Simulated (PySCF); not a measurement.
**PH (SMILES [PH]): FCI/def2-SVP**

What is the vertical triplet–singlet gap of PH at FCI/def2-SVP? The job is set up through a Python script.

Program for the calculation: PySCF 2.14.0.

4 further runs of the same task are left out: 4 set aside as unsound or not needed.

**What is known from experiment.**

The values here are for the free PH radical in the gas phase and its deuterated form PD, all taken from reference works. For the X ³Σ⁻ ground state, an equilibrium P–H bond length of 1.422 Å is tabulated [2]. Rotational analysis of the emission bands of ³¹P²H gives r₀ = 1.429 Å in the same state and 1.461 Å in the excited A ³Π state [3], so the bond lengthens by 0.032 Å on excitation. The r₀ values are effective lengths for the lowest vibrational level and include zero-point motion, which makes them longer than the equilibrium length by roughly 0.01 Å.

The rotational constants B₀, from the electronic emission spectrum, are 8.412 cm⁻¹ (X ³Σ⁻) and 8.025 cm⁻¹ (A ³Π) for ³¹P¹H, and 4.363 and 4.175 cm⁻¹ for the same two states of ³¹P²H [3]. Deuteration nearly halves B₀ because it almost doubles the reduced mass, while the drop from X to A in both isotopologues reflects the longer bond of the excited state. These constants also refer to the lowest vibrational level, and so lie slightly below the equilibrium constants.

The harmonic frequency ωₑ of the ground state is tabulated as 2380 cm⁻¹ [2], but this is an old value, and later measurements give about 2365 cm⁻¹. The electron affinity of the neutral radical is 1.03 eV [1].

Sources

[1] a printed reference work, on molecular dipole moments, polarizabilities and electron affinities
[2] a printed reference work, on ab initio calculations of small molecule properties
[3] a printed reference work, on spectroscopic constants of diatomic molecules

The runs below aren't set against these values.

**1. The molecule**

PH has 2 atoms, charge 0, and is taken as a triplet. SMILES: `[PH]`. The shape is that of a PBE0-D4/def2-TZVP optimisation.

Bond lengths: P1–H2 1.428 Å.

**2. A single-point energy at FCI/def2-SVP**

Input file mol.xyz:

```xyz
2
HP
P      0.000000     0.000000    -0.014610
H      0.000000     0.000000     1.413680
```

Input file calc.py:

```python
# HP
from pyscf import gto, scf, mcscf

mol = gto.Mole()
mol.atom = 'mol.xyz'
mol.max_memory = 1860
mol.charge = 0
mol.spin = 2
mol.basis = 'def2-svp'
mol.verbose = 3
mol.build()

calc0 = scf.ROHF(mol)
calc0.conv_tol = 1e-10
calc0.kernel()
if not calc0.converged:
    calc0 = calc0.newton().run(calc0.mo_coeff, calc0.mo_occ)

cas = mcscf.CASCI(calc0, calc0.mo_coeff.shape[-1] - 5, (mol.nelec[0] - 5, mol.nelec[1] - 5))  # full CI above the frozen core
cas.fix_spin_(ss=2.0)
cas.kernel()
energy = cas.e_tot
print('E = %.10f Eh' % energy)
```

Run with:

```bash
$ OMP_NUM_THREADS=1 python calc.py
```

Output:

```text
converged SCF energy = -341.169931575878
CASCI E = -341.280896214498  E(CI) = -8.87602357777280  S^2 = 2.0000000
E = -341.2808962145 Eh
```

It took 32 s on 1 thread of Arm Neoverse V1, shared host; peak memory 0.21 GiB.

**3. The singlet, same level**

Input file job.py:

```python
from pyscf import gto, scf, mcscf
from pyscf import fci

mol = gto.Mole()
mol.atom = [
    ('P', (-0.000000, -0.000000, -0.014610)),
    ('H', (0.000000, 0.000000, 1.413680)),
]
mol.max_memory = 1860
mol.basis = 'def2-svp'
mol.charge = 0
mol.verbose = 3
mol.build()

hf = scf.RHF(mol)
hf.conv_tol = 1e-10
hf.kernel()
if not hf.converged:
    hf = hf.newton().run(hf.mo_coeff, hf.mo_occ)

cas = mcscf.CASCI(hf, hf.mo_coeff.shape[-1] - 5, (mol.nelec[0] - 5, mol.nelec[1] - 5))  # full CI above the frozen core
cas.fcisolver = fci.direct_spin0.FCI(mol)  # even spin states alone
cas.kernel()
print('<S^2> = %.4f' % cas.fcisolver.spin_square(cas.ci, cas.ncas, cas.nelecas)[0])
energy = cas.e_tot
print('E = %.10f Eh' % energy)
```

Run with:

```bash
$ OMP_NUM_THREADS=1 python job.py
```

Output:

```text
converged SCF energy = -341.099355697357
CASCI E = -341.235929742016  E(CI) = -8.83092501527841  S^2 = 0.0000000
<S^2> = 0.0000
E = -341.2359297420 Eh
```

It took 25 s on 1 thread of Arm Neoverse V1, shared host; peak memory 0.25 GiB.

**4. What came out**

At FCI/def2-SVP, 5 core orbitals frozen:

| quantity | value |
| --- | --- |
| triplet: total energy | -341.28090 Eh |
| triplet: dipole moment (Hartree–Fock density) | 0.66 D |
| triplet: correlation energy (5 core orbitals frozen) | -111.0 mEh |
| singlet: total energy | -341.23593 Eh |
| singlet: dipole moment (Hartree–Fock density) | 0.68 D |
| singlet: HOMO energy (Hartree–Fock orbitals) | -8.39 eV |
| singlet: LUMO energy (Hartree–Fock orbitals) | -0.34 eV |
| singlet: HOMO–LUMO gap (Hartree–Fock orbitals) | 8.05 eV |
| singlet: correlation energy (5 core orbitals frozen) | -136.6 mEh |
| vertical energy of the singlet above the triplet | 1.224 eV |

**Reading.** At this shape the singlet lies 1.22 eV (28 kcal/mol) above the triplet.
